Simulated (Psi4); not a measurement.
# S2O (Disulfur monoxide), run twice

Aim: the energy of S2O (Disulfur monoxide) at ACPF/6-31G* (DKH2, Cartesian functions).

The results are computed with Psi4 1.11.

2 further runs of the same task are left out: 2 set aside as unsound or not needed.

**What is known from experiment.**

The species is the bent gas-phase molecule with the atom order S–S–O; all the values are compiled ones from reference works. Its geometry comes from infrared and microwave spectroscopy and is given under several definitions of structure, which treat zero-point vibration differently and so need not coincide. The S–O distance is 1.45621 ± 0.00013 Å as the equilibrium value r_e, 1.4554 ± 0.0003 Å in the mass-dependent structure r_m^ρ, 1.4586 ± 0.0019 Å in the substitution structure r_s and 1.457 ± 0.015 Å in the effective structure r_0 [4]. These span about 0.003 Å, and the gap of 0.0008 Å between r_e and r_m^ρ exceeds their combined uncertainties. For comparison with a computed energy minimum, r_e is the appropriate S–O distance, since the other three are not defined at the minimum. The S–S distance is 1.8840 ± 0.0002 Å (r_m^ρ), 1.8852 ± 0.0022 Å (r_s) and 1.887 ± 0.012 Å (r_0) [4], three values that agree within their uncertainties. Of these, r_m^ρ is designed to approximate the equilibrium distance most closely, but the S–O results show that it can depart from r_e by more than its quoted error. The S–S–O angle depends little on the definition: it is 117.876 ± 0.004° at equilibrium, 117.89 ± 0.01° for r_m^ρ, 117.91 ± 0.17° for r_s and 118.01 ± 0.43° for r_0 [4], while another compilation gives an r_0 angle of 118° [3].

The rotational constants from rotational spectroscopy, in the A-reduction, are A = 41915.44 MHz, B = 5059.1 MHz and C = 4507.16 MHz [6]. A second compilation lists A₀ = 1.398 cm⁻¹, B₀ = 0.169 cm⁻¹ and C₀ = 0.150 cm⁻¹ for the ground vibrational level [3], and the two sets agree after conversion of units, to the digits given. With B and C close together and A much larger, the molecule is a near-prolate asymmetric top. The total electric dipole moment is 1.47 D [5]. The first ionisation energy of the SSO isomer is 10.584 ± 0.005 eV [2]. The enthalpy of formation of the ideal gas from the elements at 0 K is −12.75 ± 0.25 kcal/mol [1]. This enthalpy includes the molecule's zero-point energy, roughly 3 kcal/mol, which has to be added to a static electronic energy, with the corresponding terms for the elements, before the two are compared.

Sources

[1] a printed reference work, on enthalpies of formation of small gas molecules
[2] a printed reference work, on ionisation energies of gas-phase atoms and small molecules
[3] a printed reference work, on rotational constants and geometry of small molecules
[4] a printed reference work, on Structures of small inorganic molecules from spectroscopy
[5] a printed reference work, on electric dipole moments of small molecules
[6] a printed reference work, on rotational and centrifugal distortion constants of asymmetric rotors

This is context; the session makes no direct comparison.

### 1 The structure to begin with

The species is S2O (3 atoms), meant as a singlet with charge 0. As SMILES, `O=S=S`. Geometry: relaxed at GFN2-xTB.

Bond lengths: O1–S2 1.448 Å, S2–S3 1.909 Å. Angles: O1–S2–S3 114.6°.

### 2 First attempt

File os2.inp:

```
memory 1600 MB

molecule geom {
  0 1
  O      0.431370     1.195520     0.483120
  S      0.559470    -0.210460     0.159300
  S     -0.990830    -0.985060    -0.642420
  no_reorient
  no_com
}

set {
  basis         6-31G*
  reference     rhf
  scf_type      pk
  freeze_core   true
  d_convergence 1e-14
  maxiter       60
  relativistic  dkh
  dkh_order     2
}

E, wfn = energy('acpf', return_wfn=True)
```

The run is started by

```
psi4 -n 1 os2.inp os2.out
```

os2.out:

```text
Psi4 1.11 release

Relativistic analytic gradients are not implemented yet, re-routing to finite differences.

   => Loading Basis Set <=

    Name: 6-31G*
    Role: ORBITAL
    Keyword: BASIS

         ---------------------------------------------------------
                                   SCF
                              RHF Reference
                        1 Threads,   1525 MiB Core
         ---------------------------------------------------------

  ==> Geometry <==

    Molecular point group: c1
    Full point group: C1

    Geometry (in Angstrom), charge = 0, multiplicity = 1:

[... 94 lines left out ...]
   @RHF iter   1:  -871.63300322137070   -1.37915e-01   8.66963e-03 ADIIS/DIIS
[... 2 lines left out ...]
   @RHF iter   4:  -871.73302451845507   -1.22799e-03   4.92763e-04 ADIIS/DIIS
[... 2 lines left out ...]
   @RHF iter   7:  -871.73359524250498   -2.88861e-05   2.71843e-05 DIIS
[... 3 lines left out ...]
   @RHF iter  51:  -871.73360368921760    3.41061e-13   1.55728e-14 DIIS
[... 2 lines left out ...]
   @RHF iter  54:  -871.73360368921703    0.00000e+00   1.55791e-14 DIIS
[... 2 lines left out ...]
   @RHF iter  57:  -871.73360368921783   -1.13687e-13   1.56461e-14 DIIS
[... 2 lines left out ...]
   @RHF iter  60:  -871.73360368921828   -9.09495e-13   1.54410e-14 DIIS
[... 1 line left out ...]
PsiException: Could not converge SCF iterations in 60 iterations.

  Failed to converge.

psi4.driver.p4util.exceptions.SCFConvergenceError: Could not converge SCF iterations in 60 iterations.

Printing out the relevant lines from the Psithon --> Python processed input file:
    core.set_global_option("FREEZE_CORE", "true")
    core.set_global_option("D_CONVERGENCE", 1e-14)
    core.set_global_option("MAXITER", 60)
    core.set_global_option("RELATIVISTIC", "dkh")
    core.set_global_option("DKH_ORDER", 2)
--> E, wfn = energy('acpf', return_wfn=True)

!------------------------------------------------------!
!                                                      !
!  Could not converge SCF iterations in 60 iterations. !
!                                                      !
!------------------------------------------------------!

    Psi4 run time: 0:00:01.24
```

It took 2.4 s on 1 thread of AMD EPYC 7B13 (Zen 3), shared host; peak memory 0.2 GiB.

### 3 Diagnosis

The iterations ended before the threshold was met.

The telling line is `Could not converge SCF iterations in 60 iterations.`. What is wrong: the convergence threshold is tighter than the arithmetic can reach. To mend it: density convergence threshold at its default in place of 1e-14.

### 4 Try two

File job.inp:

```
memory 1600 mb

molecule mol {
  0 1
  O      0.431370     1.195520     0.483120
  S      0.559470    -0.210460     0.159300
  S     -0.990830    -0.985060    -0.642420
  no_reorient
  no_com
}

set basis 6-31G*
set reference rhf
set scf_type pk
set freeze_core true
set relativistic dkh
set dkh_order 2

energy_value = energy("acpf")
print_variables()
```

The run is started by

```
psi4 -n 1 job.inp job.out
```

job.out:

```text
[...]
  Running in c1 symmetry.
[...]
  Nuclear repulsion =  141.589658025273081
[...]
  Multiplicity = 1
[...]
  Nalpha       = 20
  Nbeta        = 20
[...]
    Number of basis functions: 53
[...]
   @RHF iter   1:  -871.63300322137070   -1.37915e-01   8.66963e-03 ADIIS/DIIS
[...]
   @RHF iter  14:  -871.73360368921738   -1.02318e-12   2.88700e-09 DIIS
[...]
    Orbital Energies [Eh]
    ---------------------
    Doubly Occupied:
       1A    -92.452443     2A    -92.278037     3A    -20.643002
       4A     -9.200548     5A     -9.044066     6A     -6.839042
       7A     -6.838244     8A     -6.836161     9A     -6.683131
      10A     -6.680581    11A     -6.678491    12A     -1.449548
      13A     -1.085990    14A     -0.824997    15A     -0.646989
      16A     -0.637588    17A     -0.615869    18A     -0.457679
      19A     -0.405962    20A     -0.400556
[...]
  @RHF Final Energy:  -871.73360368921738
   => Energetics <=
    Nuclear Repulsion Energy =            141.5896580252730814
    One-Electron Energy =               -1485.2486711777787605
    Two-Electron Energy =                 471.9254094632883039
    Total Energy =                       -871.7336036892172615
[...]
 Multipole Moments:
 ------------------------------------------------------------------------------------
     Multipole            Electronic (a.u.)      Nuclear  (a.u.)        Total (a.u.)
 ------------------------------------------------------------------------------------
 L = 1.  Multiply by 2.5417464519 to convert [e a0] to [Debye]
 Dipole X            :          7.0556178           -6.5210669            0.5345509
 Dipole Y            :         17.4592412          -18.0736430           -0.6144018
 Dipole Z            :          7.3462470           -7.3037159            0.0425311
 Magnitude           :                                                    0.8155018
[...]
      * SCS-MP2 total energy:                 -872.170024357294
[...]
      * MP2 total energy:                     -872.187993173870
[...]
```

Run time: 6 s. Hardware: 1 thread of AMD EPYC 7B13 (Zen 3), shared host; peak memory 0.23 GiB.

### 5 Results

At ACPF/6-31G* (DKH2, Cartesian functions):

| quantity | value |
| --- | --- |
| total energy | -872.20983 Eh |
| HOMO energy (Hartree–Fock orbitals) | -10.90 eV |
| LUMO energy (Hartree–Fock orbitals) | -0.88 eV |
| HOMO–LUMO gap (Hartree–Fock orbitals) | 10.02 eV |
| correlation energy (11 core orbitals frozen) | -476.2 mEh |
